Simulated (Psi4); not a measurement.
# B2PLYP/def2-TZVPPD (density fitting for correlation) run of BrCl (bromine chloride)

What is the vertical electron affinity of BrCl (bromine chloride) at B2PLYP/def2-TZVPPD (density fitting for correlation)? 

The calculation is run with Psi4 1.11.

**What is known from experiment.**

The values below refer to the gaseous diatomic molecule and come from reference works.

Microwave spectroscopy gives an equilibrium bond length r_e of 2.136091 ± 0.000021 Å [4]. Other compiled bond lengths are 2.138 Å [6] and 2.14 Å, the latter resting mainly on molecular spectroscopy [5]. Because r_e refers to the minimum of the potential curve, it can be compared directly with a calculated minimum, without a vibrational correction.

The energy for dissociation into gaseous Br and Cl atoms is listed as 51.5 kcal/mol at 298 K [1]. Compiled bond energies are 51.5 kcal/mol [2] and 52.1 kcal/mol [3]. The formation enthalpy at 298 K, combined with the well-known enthalpies of the atoms, leads to slightly more than 52 kcal/mol, which favours the higher figure at that temperature. A static calculation without spin–orbit coupling should give a larger well depth. Fine structure of the separated atoms, chiefly bromine, lowers the measured energy by about 4 kcal/mol, and zero-point motion lowers it by a further 0.6 kcal/mol or so. Thermal enthalpy at 298 K restores about 0.7 kcal/mol.

The standard enthalpy of formation of the gas is 14.6 kJ/mol [7], also given as 3.50 kcal/mol at 298 K [8]. At 0 K it is 5.28 kcal/mol [9]. The two temperatures involve different reference states, since bromine is liquid at 298 K and crystalline at 0 K.

The electric dipole moment has a magnitude of 0.52 D [10].

The nuclear quadrupole coupling constant eQq/h of ³⁵Cl, from hyperfine structure in the microwave rotational spectrum, is −103.6 MHz [12]; a 1955 compilation gives the same magnitude [11]. This is an early value, and later microwave work puts the magnitude roughly 1 % lower. For ⁷⁹Br the magnitude is 876.8 MHz [11].

Sources

[1] a printed reference work, on bond dissociation energies of gaseous molecules
[2] a printed reference work, on lone pairs, electronegativity and diatomic bond energies
[3] a printed reference work, on bond properties of heteronuclear diatomic molecules
[4] a printed reference work, on nuclear moments and diatomic microwave bond lengths
[5] a printed reference work, on bond energies and bond lengths of simple molecules
[6] a printed reference work, on bond force constants and lengths of diatomic molecules
[7] a printed reference work, on standard thermodynamic properties of inorganic substances
[8] a printed reference work, on thermodynamic properties of gaseous interhalogen compounds
[9] a printed reference work, on thermochemical properties of bromine and cadmium compounds
[10] a printed reference work, on molecular shape, bond polarity and dipole moments
[11] a printed reference work, on nuclear quadrupole coupling in diatomic halides
[12] a printed reference work, on nuclear quadrupole coupling constants and chemical bonding

The runs below aren't set against these values.

**1. Starting point**

The species is BrCl (2 atoms), meant as a singlet with charge 0. As SMILES, `ClBr`. Geometry: the measured bond length.

Bond lengths: Cl1–Br2 2.136 Å.

**2. The energy at B2PLYP/def2-TZVPPD (density fitting for correlation)**

The input, brcl.json:

```json
{
 "schema_name": "qcschema_input",
 "schema_version": 1,
 "molecule": {
  "schema_name": "qcschema_molecule",
  "schema_version": 2,
  "symbols": ["Cl", "Br"],
  "geometry": [0.0, 0.0, 0.0, 0.0, 0.0, 4.03657783],
  "molecular_charge": 0,
  "molecular_multiplicity": 1,
  "fix_symmetry": "c1"
 },
 "driver": "energy",
 "model": {
  "method": "b2plyp",
  "basis": "def2-TZVPPD"
 },
 "keywords": {
  "reference": "rks",
  "puream": true,
  "e_convergence": 1e-09,
  "d_convergence": 1e-08,
  "scf_type": "pk",
  "dft_radial_points": 99,
  "dft_spherical_points": 590,
  "num_frozen_docc": 14
 }
}
```

The run is started by

```sh
psi4 --qcschema brcl.json -n 1 --memory 1600MB
```

stdout:

```text
[...]
  Running in c1 symmetry.
[...]
  Nuclear repulsion =  147.402087872042841
[...]
  Multiplicity = 1
[...]
  Nalpha       = 26
  Nbeta        = 26
[...]
    Number of basis functions: 108
[...]
   @RKS iter   1: -3033.44465977590335   -1.44853e+00   1.25554e-02 ADIIS/DIIS
[...]
   @RKS iter  11: -3033.68479785521140    0.00000e+00   9.72603e-10 DIIS
[...]
    Orbital Energies [Eh]
    ---------------------
    Doubly Occupied:
       1A   -485.911363     2A   -102.956689     3A    -63.661646
       4A    -57.286712     5A    -57.282234     6A    -57.282234
       7A     -9.959597     8A     -9.222019     9A     -7.600653
      10A     -7.592419    11A     -7.592419    12A     -6.964864
      13A     -6.949420    14A     -6.949420    15A     -2.924838
      16A     -2.919670    17A     -2.919670    18A     -2.905271
      19A     -2.905271    20A     -1.011701    21A     -0.847211
      22A     -0.500882    23A     -0.453983    24A     -0.453983
      25A     -0.350177    26A     -0.350177
[...]
  @RKS Final Energy: -3033.68479785521140
   => Energetics <=
    Nuclear Repulsion Energy =            147.4020878720428414
    One-Electron Energy =               -4510.5321968074968026
    Two-Electron Energy =                1386.2875521059522725
    DFT Exchange-Correlation Energy =     -56.8422410257104076
    Empirical Dispersion Energy =           0.0000000000000000
    VV10 Nonlocal Energy =                  0.0000000000000000
    Total Energy =                      -3033.6847978552118548
[...]
 Multipole Moments:
 ------------------------------------------------------------------------------------
     Multipole            Electronic (a.u.)      Nuclear  (a.u.)        Total (a.u.)
 ------------------------------------------------------------------------------------
 L = 1.  Multiply by 2.5417464519 to convert [e a0] to [Debye]
 Dipole X            :          0.0000000            0.0000000            0.0000000
 Dipole Y            :          0.0000000            0.0000000            0.0000000
 Dipole Z            :          4.3589683           -4.1717849            0.1871834
 Magnitude           :                                                    0.1871834
[...]
```

The result, in JSON:

```text
{
 "driver": "energy",
 "model": {
  "method": "b2plyp",
  "basis": "def2-TZVPPD"
 },
 "success": true,
 "return_result": -3033.836187595019,
 "properties": {
  "calcinfo_nbasis": 108,
  "calcinfo_nmo": 108,
  "calcinfo_nalpha": 26,
  "calcinfo_nbeta": 26,
  "calcinfo_natom": 2,
  "nuclear_repulsion_energy": 147.40208787204284,
  "return_energy": -3033.836187595019,
  "scf_one_electron_energy": -4510.532196807497,
  "scf_two_electron_energy": 1386.2875521059523,
  "scf_xc_energy": -56.84224102571041,
  "scf_dipole_moment": [4.835648916118789e-10, 1.061566640315332e-09, 0.18718341101937863],
  "scf_total_energy": -3033.6847978552114,
  "scf_iterations": 11
 }
}
```

Run time: 9.3 s. Hardware: 1 thread of Intel Xeon 6975P-C (Granite Rapids), shared host; peak memory 0.59 GiB.

**3. The doublet anion, same level**

The input, job.py:

```python
import psi4

psi4.set_memory('1600 MB')
psi4.set_num_threads(1)
psi4.core.set_output_file('psi4.out', False)

m = psi4.geometry("""
-1 2
Cl     0.000000     0.000000     0.000000
Br     0.000000     0.000000     2.136065
symmetry c1
no_reorient
no_com
""")

options = {'reference': 'uks', 'puream': True, 'e_convergence': 1e-09, 'd_convergence': 1e-08, 'scf_type': 'pk', 'dft_radial_points': 99, 'dft_spherical_points': 590, 'num_frozen_docc': 14, 'maxiter': 200}
psi4.set_options(options)

e = psi4.energy('b2plyp/def2-TZVPPD')
print('E =', round(e, 9))
for k, v in sorted(psi4.core.scalar_variables().items()):
    print(f'{k:45s} {v:18.10f}')
```

The run is started by

```sh
python job.py
```

psi4.out:

```text
[...]
  Running in c1 symmetry.
[...]
  Nuclear repulsion =  147.402087646513593
[...]
  Multiplicity = 2
[...]
  Nalpha       = 27
  Nbeta        = 26
[...]
    Number of basis functions: 108
[...]
   @UKS iter   1: -3033.37048368566866   -1.37436e+00   1.34787e-02 ADIIS/DIIS
[...]
   @UKS iter  13: -3033.72012147494797   -4.09273e-12   3.44302e-09 DIIS
[...]
   @S^2 Observed:                7.555508322E-01
[...]
    Orbital Energies [Eh]
    ---------------------
    Alpha Occupied:
       1A   -485.630978     2A   -102.673253     3A    -63.382802
       4A    -57.007750     5A    -57.003606     6A    -57.003606
       7A     -9.680896     8A     -8.946101     9A     -7.324195
      10A     -7.313626    11A     -7.313626    12A     -6.687105
      13A     -6.674958    14A     -6.674958    15A     -2.645454
      16A     -2.641689    17A     -2.641689    18A     -2.632540
      19A     -2.632540    20A     -0.764259    21A     -0.608043
      22A     -0.279852    23A     -0.209357    24A     -0.209357
      25A     -0.106971    26A     -0.106971    27A      0.002097
    Alpha Virtual:
[...]
  @UKS Final Energy: -3033.72012147494797
   => Energetics <=
    Nuclear Repulsion Energy =            147.4020876465135927
    One-Electron Energy =               -4524.6535588917085988
    Two-Electron Energy =                1400.5144906358364096
    DFT Exchange-Correlation Energy =     -56.9831408655896183
    Empirical Dispersion Energy =           0.0000000000000000
    VV10 Nonlocal Energy =                  0.0000000000000000
    Total Energy =                      -3033.7201214749479732
[...]
 Multipole Moments:
 ------------------------------------------------------------------------------------
     Multipole            Electronic (a.u.)      Nuclear  (a.u.)        Total (a.u.)
 ------------------------------------------------------------------------------------
 L = 1.  Multiply by 2.5417464519 to convert [e a0] to [Debye]
 Dipole X            :         -0.0000000            0.0000000           -0.0000000
 Dipole Y            :          0.0000000            0.0000000            0.0000000
 Dipole Z            :       -143.5505802          141.2802243           -2.2703560
 Magnitude           :                                                    2.2703560
[...]
```

The script printed:

```text
E = -3033.877471386
B2PLYP DOUBLE-HYBRID CORRECTION ENERGY             -0.1573499106
B2PLYP TOTAL ENERGY                             -3033.8774713856
CURRENT ENERGY                                  -3033.8774713856
CURRENT REFERENCE ENERGY                        -3033.7201214749
DD SOLVATION ENERGY                                 0.0000000000
DFT FUNCTIONAL TOTAL ENERGY                     -3033.7201214749
DFT TOTAL ENERGY                                -3033.8774713856
DFT VV10 ENERGY                                     0.0000000000
DFT XC ENERGY                                     -56.9831408656
DOUBLE-HYBRID CORRECTION ENERGY                    -0.1573499106
GRID ELECTRONS ALPHA                               26.9999997999
GRID ELECTRONS BETA                                25.9999997952
GRID ELECTRONS TOTAL                               52.9999995950
NUCLEAR REPULSION ENERGY                          147.4020876465
ONE-ELECTRON ENERGY                             -4524.6535588917
PCM POLARIZATION ENERGY                             0.0000000000
PE ENERGY                                           0.0000000000
SCF ITERATION ENERGY                            -3033.7201214749
SCF ITERATIONS                                     13.0000000000
SCF TOTAL ENERGY                                -3033.7201214749
TWO-ELECTRON ENERGY                              1400.5144906358
XC GRID RADIAL POINTS                              99.0000000000
XC GRID SPHERICAL POINTS                          590.0000000000
XC GRID TOTAL POINTS                           113686.0000000000
```

Wall time 14 s (1 thread of Intel Xeon 6975P-C (Granite Rapids), shared host); peak memory 0.6 GiB.

**4. Outcome**

At B2PLYP/def2-TZVPPD (density fitting for correlation), 14 core orbitals frozen:

```
                                                               quantity           value
                                             singlet BrCl: total energy  -3033.83619 Eh
                        singlet BrCl: HOMO energy (SCF part's orbitals)        -9.53 eV
                        singlet BrCl: LUMO energy (SCF part's orbitals)        -2.03 eV
                      singlet BrCl: HOMO–LUMO gap (SCF part's orbitals)         7.50 eV
                                            doublet anion: total energy  -3033.87747 Eh
doublet anion: HOMO energy (SCF part's orbitals) (highest over α and β)         0.06 eV
 doublet anion: LUMO energy (SCF part's orbitals) (lowest over α and β)         3.99 eV
                                                    doublet anion: ⟨S²⟩           0.756
                      vertical electron affinity (to the doublet anion)        1.123 eV
```

**Reading.** At fixed nuclei the extra electron is bound by 1.12 eV (26 kcal/mol). The HOMO (doublet anion) lies at positive energy, 0.06 eV; only total energies tell whether the electron is bound.
